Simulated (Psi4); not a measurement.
# InCl (SMILES [Cl][In]): SOS-MP2/def2-TZVP (density fitting, core potential)

What is the vertical electron affinity of InCl at SOS-MP2/def2-TZVP (density fitting, core potential)? 

The calculation is run with Psi4 1.11.

5 further runs of the same task are left out: 3 that didn't finish, 2 set aside as unsound or not needed.

**Experimental background.**

These values, all taken from reference works, describe free InCl in the gas phase, not solid indium(I) chloride. In the ¹Σ ground state the bond length is 2.4012 Å [4]. Microwave spectroscopy gives Bₑ = 0.1090580 cm⁻¹ for ¹¹⁵In³⁵Cl in the X ¹Σ⁺ state [3], which corresponds to the same bond length. The harmonic wavenumber ωₑ of that state, from electronic band spectra, is 317.4 cm⁻¹ [3], to be compared with a computed harmonic value. In the excited A ³Π₀⁺ state the bond is shorter and stiffer: band spectra give rₑ = 2.333 Å, Bₑ = 0.1155 cm⁻¹ and ωₑ = 340.3 cm⁻¹ [3].

The dissociation energy D₀ of ¹¹⁵In³⁵Cl is given as 428 kJ/mol [1] and, from thermochemical data with spectroscopic evidence, as 4.44 eV [3], which is the same energy in other units. Another compilation gives 435 kJ/mol for the bond strength [2]. The difference of 7 kJ/mol is smaller than the effect of spin-orbit coupling, which lowers the separated atoms, chiefly indium, more than the molecule. A calculation that omits it overestimates the dissociation energy by roughly 20 kJ/mol (0.2 eV), before any other error.

The first ionisation energy is listed as 9.51 eV, a value that its source marks as less certain [6], while photoelectron spectroscopy gives a vertical value of 9.75 eV [3]. The latter is the one to set beside an energy difference computed at the geometry of the neutral molecule. In the ultraviolet, molecular absorption spectrometry uses a wavelength of 267.2 nm [5].

Microwave spectroscopy gives nuclear quadrupole coupling constants e²Qq of −657 MHz at indium and −13.7 MHz at chlorine [7]. A second compilation lists 657.48 MHz for ¹¹⁵In [8], which matches the microwave result in magnitude but not in sign, and is best read as a magnitude. The chlorine coupling is far weaker than in a free chlorine atom, as expected for a strongly ionic bond.

Sources

[1] a printed reference work, on Group 13 diatomic hydrides and halides
[2] a printed reference work, on melting points, boiling points and bond dissociation energies
[3] a printed reference work, on spectroscopic constants of diatomic indium halides
[4] a printed reference work, on bond properties of heteronuclear diatomic molecules
[5] a printed reference work, on molecular absorption spectrometry of diatomic metal halides
[6] a printed reference work, on gas-phase ionization energies and ion thermochemistry of chlorine compounds
[7] a printed reference work, on nuclear quadrupole coupling in group III compounds
[8] a printed reference work, on nuclear quadrupole resonance data for metal compounds

This is context; the session makes no direct comparison.

### 1 The system as given

InCl has 2 atoms, charge 0, and is taken as a singlet. As SMILES, `[Cl][In]`. The shape comes from GFN2-xTB, which is rough for such elements, and wasn't checked as a minimum.

Bond lengths: Cl1–In2 2.386 Å.

### 2 Energy and forces at SOS-MP2/def2-TZVP (density fitting, core potential)

Input file clin.in:

```
memory 1.6 GB

molecule system {
  Cl     0.000000     0.000000     0.000000
  In     0.000000     0.000000     2.385660
  symmetry c1
  no_reorient
  no_com
}

set scf_type df
set num_frozen_docc 9
set mp2_type df

e, wfn = gradient('sos-mp2/def2-TZVP', return_wfn=True)
```

On the command line:

```sh
$ psi4 -i clin.in -o clin.out -n 1
```

clin.out:

```text
[...]
    !!!  WARNING: ECP capability is in beta. Please check occupations closely.  !!!
[...]
  Running in c1 symmetry.
[...]
  Nuclear repulsion =   79.188259940305812
[...]
  Multiplicity = 1
[...]
  Nalpha       = 19
  Nbeta        = 19
[...]
    Number of basis functions: 87
[...]
   @DF-RHF iter   1:  -648.74613427699489   -1.18424e+00   4.65765e-03 ADIIS/DIIS
[...]
	SCS-MP2 Total Energy (a.u.)        :  -649.23140833417915
	SOS-MP2 Total Energy (a.u.)        :  -649.21593269158438
[...]
   @DF-RHF iter  14:  -648.81144303379688   -2.27374e-13   4.62718e-11 DIIS
[...]
    Orbital Energies [Eh]
    ---------------------
    Doubly Occupied:
       1A   -104.777869     2A    -10.506882     3A     -7.973219
       4A     -7.972629     5A     -7.972629     6A     -5.395544
       7A     -3.650761     8A     -3.650761     9A     -3.644966
      10A     -1.064183    11A     -1.037398    12A     -1.037398
      13A     -1.031546    14A     -1.031546    15A     -0.996499
      16A     -0.505724    17A     -0.426625    18A     -0.426625
      19A     -0.336429
[...]
  @DF-RHF Final Energy:  -648.81144303379688
   => Energetics <=
    Nuclear Repulsion Energy =             79.2052255588539680
    One-Electron Energy =               -1129.1548689921201003
    Two-Electron Energy =                 401.1382003994691559
    Total Energy =                       -648.8114430337969907
[...]
 Multipole Moments:
 ------------------------------------------------------------------------------------
     Multipole            Electronic (a.u.)      Nuclear  (a.u.)        Total (a.u.)
 ------------------------------------------------------------------------------------
 L = 1.  Multiply by 2.5417464519 to convert [e a0] to [Debye]
 Dipole X            :          0.0000000            0.0000000            0.0000000
 Dipole Y            :         -0.0000000            0.0000000           -0.0000000
 Dipole Z            :        -93.3898908           94.6809790            1.2910881
 Magnitude           :                                                    1.2910881
[...]
	SOS-MP2 Total Energy (a.u.)        :  -649.18481198254312
	SCSN-MP2 Total Energy (a.u.)       :  -649.05744298607488
[...]
	SOS-PI-MP2 Total Energy (a.u.)     :  -649.24704014066742
[...]
	MP2 Total Energy (a.u.)            :  -649.26235652457672
[...]
```

It took 11 s on 1 thread of Intel Xeon Platinum 8375C at 2.90GHz (Ice Lake), shared host; peak memory 0.46 GiB.

### 3 The doublet anion

Input file clin.json:

```json
{
 "schema_name": "qcschema_input",
 "schema_version": 1,
 "molecule": {
  "schema_name": "qcschema_molecule",
  "schema_version": 2,
  "symbols": ["Cl", "In"],
  "geometry": [0.0, 0.0, 0.0, 0.0, 0.0, 4.50824403],
  "molecular_charge": -1,
  "molecular_multiplicity": 2,
  "fix_symmetry": "c1",
  "fix_com": true,
  "fix_orientation": true
 },
 "driver": "gradient",
 "model": {
  "method": "sos-mp2",
  "basis": "def2-TZVP"
 },
 "keywords": {
  "reference": "uhf",
  "scf_type": "df",
  "num_frozen_docc": 9,
  "mp2_type": "df"
 }
}
```

On the command line:

```sh
$ psi4 --qcschema clin.json -n 1 --memory 1600MB
```

stdout:

```text
[...]
    !!!  WARNING: ECP capability is in beta. Please check occupations closely.  !!!
[...]
  Running in c1 symmetry.
[...]
  Nuclear repulsion =   79.188259913250519
[...]
  Multiplicity = 2
[...]
  Nalpha       = 20
  Nbeta        = 19
[...]
    Number of basis functions: 87
[...]
   @DF-UHF iter   1:  -648.67634858753422   -1.12374e+00   5.58982e-03 DIIS/ADIIS
[...]
	SCS-MP2 Total Energy (a.u.)        :  -649.22875301867396
	SOS-MP2 Total Energy (a.u.)        :  -649.21224854519824
[...]
   @DF-UHF iter  24:  -648.80424356266803    7.95808e-13   5.82712e-11 DIIS
[...]
   @S^2 Observed:                7.671928233E-01
[...]
    Orbital Energies [Eh]
    ---------------------
    Alpha Occupied:
       1A   -104.597985     2A    -10.327869     3A     -7.794511
       4A     -7.794245     5A     -7.793656     6A     -5.174487
       7A     -3.430810     8A     -3.427708     9A     -3.426211
      10A     -0.873393    11A     -0.814931    12A     -0.814524
      13A     -0.814110    14A     -0.809516    15A     -0.796102
      16A     -0.328670    17A     -0.261338    18A     -0.254805
      19A     -0.157140    20A     -0.004050
    Alpha Virtual:
      21A      0.175130    22A      0.211788    23A      0.278096
      24A      0.302582    25A      0.369093    26A      0.420731
[...]
  @DF-UHF Final Energy:  -648.80424356266803
   => Energetics <=
    Nuclear Repulsion Energy =             79.2052255317870788
    One-Electron Energy =               -1136.7008427921507518
    Two-Electron Energy =                 408.6913736976956102
    Total Energy =                       -648.8042435626680344
  UHF NO Occupations:
  HONO-2 :   18  A 1.9998610
  HONO-1 :   19  A 1.9916284
[...]
 Multipole Moments:
 ------------------------------------------------------------------------------------
     Multipole            Electronic (a.u.)      Nuclear  (a.u.)        Total (a.u.)
 ------------------------------------------------------------------------------------
 L = 1.  Multiply by 2.5417464519 to convert [e a0] to [Debye]
 Dipole X            :         -0.0000000            0.0000000           -0.0000000
 Dipole Y            :          0.0000000            0.0000000            0.0000000
 Dipole Z            :        -97.7643674           94.6809790           -3.0833884
 Magnitude           :                                                    3.0833884
[...]
	SOS-MP2 Total Energy (a.u.)        :  -649.18083598337410
	SCSN-MP2 Total Energy (a.u.)       :  -649.05709449682138
[...]
	SOS-PI-MP2 Total Energy (a.u.)     :  -649.24360138682516
[...]
	MP2 Total Energy (a.u.)            :  -649.26173588341931
[...]
```

The result, in JSON:

```text
{
 "driver": "gradient",
 "model": {
  "method": "sos-mp2",
  "basis": "def2-TZVP"
 },
 "success": true,
 "return_result": [0.0, 0.0, 0.031127842416027958, 0.0, 0.0, -0.031127842416027958],
 "properties": {
  "calcinfo_nbasis": 87,
  "calcinfo_nmo": 87,
  "calcinfo_nalpha": 20,
  "calcinfo_nbeta": 19,
  "calcinfo_natom": 2,
  "nuclear_repulsion_energy": 184.77260646425123,
  "return_energy": -649.2122485451982,
  "return_gradient": [0.0, 0.0, 0.031127842416027958, 0.0, 0.0, -0.031127842416027958],
  "mp2_same_spin_correlation_energy": -0.1436607665959131,
  "mp2_opposite_spin_correlation_energy": -0.3138244872287503,
  "mp2_singles_energy": 0.0,
  "mp2_doubles_energy": -0.4574852538246634,
  "mp2_correlation_energy": -0.4574852538246432,
  "mp2_total_energy": -649.2617619656255
 }
}
```

It took 14 s on 1 thread of Intel Xeon Platinum 8375C at 2.90GHz (Ice Lake), shared host; peak memory 0.47 GiB.

### 4 Results

At SOS-MP2/def2-TZVP (density fitting, core potential), 9 core orbitals frozen:

```
                                                  quantity          value
                                singlet InCl: total energy  -649.21593 Eh
 singlet InCl: correlation energy (9 core orbitals frozen)     -404.5 mEh
                    singlet InCl: largest force on an atom     0.359 eV/Å
                               doublet anion: total energy  -649.21225 Eh
doublet anion: correlation energy (9 core orbitals frozen)     -408.0 mEh
          doublet anion: ⟨S²⟩ of the reference determinant          0.767
                   doublet anion: largest force on an atom     1.601 eV/Å
         vertical electron affinity (to the doublet anion)      -0.100 eV
```

The anion lies 0.10 eV (2.3 kcal/mol) above the neutral: the electron isn't bound at this level, and such a value depends on the basis. Without diffuse functions anions come out too high. The largest force (singlet InCl) is 0.36 eV/Å: the shape isn't a stationary point for this species at this level.
